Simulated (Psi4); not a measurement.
**Two attempts at SiH3 (silyl radical)**

Aim: a single-point energy of SiH3 (silyl radical) at OLCCD/6-31+G* (fitted SCF, Cartesian functions).

Program for the calculation: Psi4 1.11.

8 further runs of the same task are left out: 2 that didn't finish, 6 set aside as unsound or not needed.

**Experimental background.**

The silyl radical is a pyramid of $C_{3v}$ symmetry with three Si–H bonds and an unpaired electron in a silicon orbital of mixed 3s and 3p character; the values below are compiled ones from reference works. The 3p part of that orbital appears in ESR of the radical isolated in krypton, where the $^{29}\mathrm{Si}$ anisotropic coupling constant $B$ has a magnitude of $24$ G [5]. The isotropic $^{1}\mathrm{H}$ coupling of the matrix-trapped radical is $8.1$ G [6]. In krypton the radical rotates, and the observed $g_\perp = 2.005$ and $g_\parallel = 2.007$ [5] are motional averages, not the principal values of a fixed molecule.

The pyramid inverts through a planar form, and its umbrella mode $\nu_2$ ($A_1$) lies at $727.9\ \mathrm{cm^{-1}}$ in the gas [4]. This is an anharmonic interval in a double-well potential, so a harmonic frequency computed at the pyramidal minimum should lie above it.

For the energy of the bonds, the enthalpy of formation of the gas at $298$ K is given as $205.4 \pm 13$ kJ/mol [1] and as $200.4 \pm 2.5$ kJ/mol [2], which agree within their uncertainties. The $\mathrm{H_2Si{-}H}$ dissociation energy is listed as $268$ kJ/mol [3], which is low against the usual value of about $290$ kJ/mol and is doubtful as a benchmark. Adding an electron to the half-filled orbital releases $1.406$ eV, the electron affinity [3].

Sources

[1] a printed reference work, on heats of formation of free radicals
[2] a printed reference work, on enthalpies of formation of free radicals
[3] a printed reference work, on structure and properties of AH3 type molecules
[4] a printed reference work, on vibrational frequencies of pyramidal XH3 molecules
[5] a printed reference work, on ESR of matrix-isolated Group IV hydride radicals
[6] a printed reference work, on EPR hyperfine couplings of small inorganic radicals

The runs below aren't set against these values.

## 1. The molecule

The species is SiH3 (4 atoms), meant as a doublet with charge 0. As SMILES, `[SiH3]`. Geometry: relaxed at GFN2-xTB.

Bond lengths: Si1–H2 1.449 Å, Si1–H3 1.449 Å, Si1–H4 1.448 Å. Angles: H2–Si1–H3 115.4°, H2–Si1–H4 115.4°, H3–Si1–H4 115.3°.

## 2. The input as first written

Input file calc.py:

```python
import psi4

psi4.set_memory(1600000000)
psi4.set_num_threads(1)
psi4.set_output_file('output.dat', False)

molecule = psi4.geometry("""
0 2
Si     0.206560    -0.018900    -0.115090
H     -0.578710     0.758710    -1.033940
H     -0.194960    -1.401590     0.043390
H     -0.598710     0.758710    -1.033940
symmetry c1
""")

psi4.set_options({
    'reference': 'uhf',
    'scf_type': 'df',
    'cc_type': 'conv',
})

E = psi4.energy('olccd/6-31+G*')
print(f'olccd/6-31+G* energy: {E:.10f} Eh')
```

Launch:

```
$ python calc.py
```

output.dat:

```text
-----------------------------------------------------------------------
                               Psi4 1.11 release

    h
    h
    h

    -----------------------------------------------------------------------

    Memory:     1.5 GiB
    Threads:    1
                ecpint, einsums, f̶o̶r̶t̶e̶, gauxc, gcp, g̶d̶m̶a̶, geometric, g̶p̶u̶_̶d̶f̶c̶c̶,
                i̶n̶t̶e̶g̶r̶a̶t̶o̶r̶x̶x̶, i̶p̶i̶, libefp, m̶d̶i̶, m̶p̶2̶d̶, m̶r̶c̶c̶, ooo,
                o̶p̶e̶n̶f̶e̶r̶m̶i̶o̶n̶p̶s̶i̶4̶, pcmsolver, p̶s̶i̶4̶f̶o̶c̶k̶c̶i̶, p̶s̶i̶x̶a̶s̶,
                p̶y̶e̶i̶n̶s̶u̶m̶s̶, r̶e̶s̶p̶, s̶i̶m̶i̶n̶t̶, s̶n̶s̶m̶p̶2̶,
                v̶2̶r̶d̶m̶_̶c̶a̶s̶s̶c̶f̶
```

Standard output:

```text
Traceback (most recent call last):
  File "calc.py", line 7, in <module>
    molecule = psi4.geometry("""
qcelemental.exceptions.ValidationError: Following atoms are too close: [(1, np.int64(3), np.float64(0.020000000000000018))]
```

Run time: 0.64 s. Hardware: 1 thread of Intel Xeon 6975P-C (Granite Rapids), shared host; peak memory 0.13 GiB.

## 3. Diagnosis

The program refused the input.

The telling line is `qcelemental.exceptions.ValidationError: Following atoms are too close: [(1, np.int64(3), np.float64(0.020000000000000018))]`. Cause: two atoms lie on top of or far too near each other. As the program read them, the closest atoms are 0.02 Å apart, against 1.45 Å in the sound input.

## 4. Second attempt

Input file run.py:

```python
import psi4

psi4.set_memory(1600000000)
psi4.set_num_threads(1)
psi4.core.set_output_file('run.log', False)

m = psi4.geometry("""
0 2
Si     0.39034183    -0.03571582    -0.21748858
H      1.10947711     1.25058295     2.08935679
H     -0.36842101    -2.64862124     0.08199522
H     -1.13139793     1.43375411    -1.95386343
units au
symmetry c1
""")

psi4.set_options({
    'reference': 'uhf',
    'scf_type': 'df',
    'cc_type': 'conv',
})

e = psi4.energy('olccd/6-31+G*')
print(f'olccd/6-31+G* energy: {e:.10f} Eh')
```

Launch:

```
$ python run.py
```

run.log:

```text
[...]
  Running in c1 symmetry.
[...]
  Nuclear repulsion =   15.992868638109607
[...]
  Multiplicity = 2
[...]
  Nalpha       = 9
  Nbeta        = 8
[...]
    Number of basis functions: 29
[...]
   @DF-UHF iter   1:  -290.58847533916128   -5.17927e-01   3.48591e-03 DIIS/ADIIS
[...]
   @DF-UHF iter  11:  -290.60416742565354   -1.76215e-12   6.95350e-09 DIIS
[...]
   @S^2 Observed:                7.562606338E-01
[...]
    Orbital Energies [Eh]
    ---------------------
    Alpha Occupied:
       1A    -68.768029     2A     -6.131179     3A     -4.244299
       4A     -4.234218     5A     -4.234215     6A     -0.738074
       7A     -0.503454     8A     -0.503377     9A     -0.314547
    Alpha Virtual:
      10A      0.066891    11A      0.086284    12A      0.086295
      13A      0.092996    14A      0.192050    15A      0.192181
      16A      0.208080    17A      0.450700    18A      0.492660
      19A      0.492680    20A      0.496105    21A      0.777695
      22A      0.777700    23A      0.870095    24A      0.870254
      25A      0.872296    26A      1.223112    27A      1.452876
[...]
  @DF-UHF Final Energy:  -290.60416742565354
   => Energetics <=
    Nuclear Repulsion Energy =             15.9928686381096075
    One-Electron Energy =                -434.2662864885470526
    Two-Electron Energy =                 127.6692504247839679
    Total Energy =                       -290.6041674256534861
  UHF NO Occupations:
  HONO-2 :    7  A 1.9996067
  HONO-1 :    8  A 1.9976540
[...]
 Multipole Moments:
 ------------------------------------------------------------------------------------
     Multipole            Electronic (a.u.)      Nuclear  (a.u.)        Total (a.u.)
 ------------------------------------------------------------------------------------
 L = 1.  Multiply by 2.5417464519 to convert [e a0] to [Debye]
 Dipole X            :          0.6516727           -0.6984448           -0.0467720
 Dipole Y            :         -0.0595887            0.0639069            0.0043182
 Dipole Z            :         -0.3625610            0.3891557            0.0265947
 Magnitude           :                                                    0.0539773
[...]
	SCS-MP2 Total Energy (a.u.)        :  -290.68925969424578
	SOS-MP2 Total Energy (a.u.)        :  -290.69181338994389
	SCSN-MP2 Total Energy (a.u.)       :  -290.62628391425585
[...]
	SOS-PI-MP2 Total Energy (a.u.)     :  -290.69855509491822
[...]
	MP2 Total Energy (a.u.)            :  -290.68415230284955
[...]
```

The script printed:

```text
olccd/6-31+G* energy: -290.7084346546 Eh
```

Run time: 2 s. Hardware: 1 thread of Intel Xeon 6975P-C (Granite Rapids), shared host; peak memory 0.19 GiB.

## 5. Summary of results

Level: OLCCD/6-31+G* (fitted SCF, Cartesian functions).

| quantity | value |
| --- | --- |
| total energy | -290.70843 Eh |
| HOMO energy (Hartree–Fock orbitals) (highest over α and β) | -8.56 eV |
| LUMO energy (Hartree–Fock orbitals) (lowest over α and β) | 0.92 eV |
| correlation energy | -104.3 mEh |
| ⟨S²⟩ of the reference determinant | 0.756 |
